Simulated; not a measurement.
# Zr: the cell at several levels of theory

Cell and atoms of the known phase of Zr (P6_3/mmc) with 2 atoms a cell are relaxed in turn with PBE and r2SCAN.

The runs shown are made with an electronic-structure code. PAW datasets, plane waves, zero pressure. No spin polarisation and no zero-point or thermal motion.

3 further runs of the same task are left out: 3 set aside as unsound or not needed.

## (1) The cell

Space group P6_3/mmc (No. 194), hexagonal; conventional cell a = 3.232 Å, c = 5.147 Å, 23.28 Å³ an atom. Zr has 12 Zr at 3.18–3.23 Å.

Coordinates:

```
Zr
1.0
     3.23200    0.00000    0.00000
    -1.61600    2.79899    0.00000
     0.00000    0.00000    5.14700
Zr
2
Direct
  0.33333 0.66667 0.25000
  0.66667 0.33333 0.75000
```

## (2) PBE: cell and atoms

The input, input.yaml:

```yaml
crystal:
  lattice:
    - [3.232, 0.0, 0.0]
    - [-1.616, 2.798994105, 0.0]
    - [0.0, 0.0, 5.147]
  atoms:
    - { symbol: Zr, position: [0.3333333333, 0.6666666667, 0.25] }
    - { symbol: Zr, position: [0.6666666667, 0.3333333333, 0.75] }
kpoints:
  mp_grid: { grid: [12, 12, 4] }
hamiltonian:
  xc: pbe
scf:
  occupations: { method: fermi_dirac, width: 0.02 }
relax:
  f_tol: 0.005
  cell: {}
output:
  write_density: true
  write_potential: true
  elf: true
  volumetric_format: npy
```

Run with:

```sh
dft run input.yaml --threads 2 --pin off --max-ram 4608MiB --backend cpu --events-out ev --progress --plain --runs-dir out
```

The runs that follow: Relaxing with r2SCAN.

**Question.** What will these runs give? Wanted: for each run, a; c; volume; space group; SCF geometries.

As calculated:

| level | a (Å) | c (Å) | volume (Å³/atom) | space group | SCF geometries |
| --- | --- | --- | --- | --- | --- |
| PBE | 3.239 | 5.157 | 23.425 | P6_3/mmc | 4 |
| r2SCAN | 3.247 | 5.150 | 23.504 | P6_3/mmc | 5 |

**Reading.** From the start to the first minimum the volume moved by +0.6 %. PBE gives the smallest cell and r2SCAN the largest; they differ by 0.3 % in volume, a mean of 0.1 % in length. A measured a is 3.232 Å (298.15 K; a printed reference work, data compilation); the misses are PBE +0.2 %, r2SCAN +0.5 %. A measured c is 5.147 Å (298.15 K; a printed reference work, data compilation); the misses are PBE +0.2 %, r2SCAN +0.1 %. The calculation is for a static lattice, without the thermal expansion and zero-point motion that a deposited cell holds.

**Sources of the measured values.**

From a printed reference work, data compilation, for a bulk crystal of Zr at 298.15 K: lattice constant a 3.232 Å; lattice constant c 5.147 Å.

Wall time of the runs with 2 atoms in the input: PBE relaxation, 3.7 s; r2SCAN relaxation, 8.4 s. They ran on 2 threads (processor not recorded). Each time covers all that its run computed. The program was a development build.
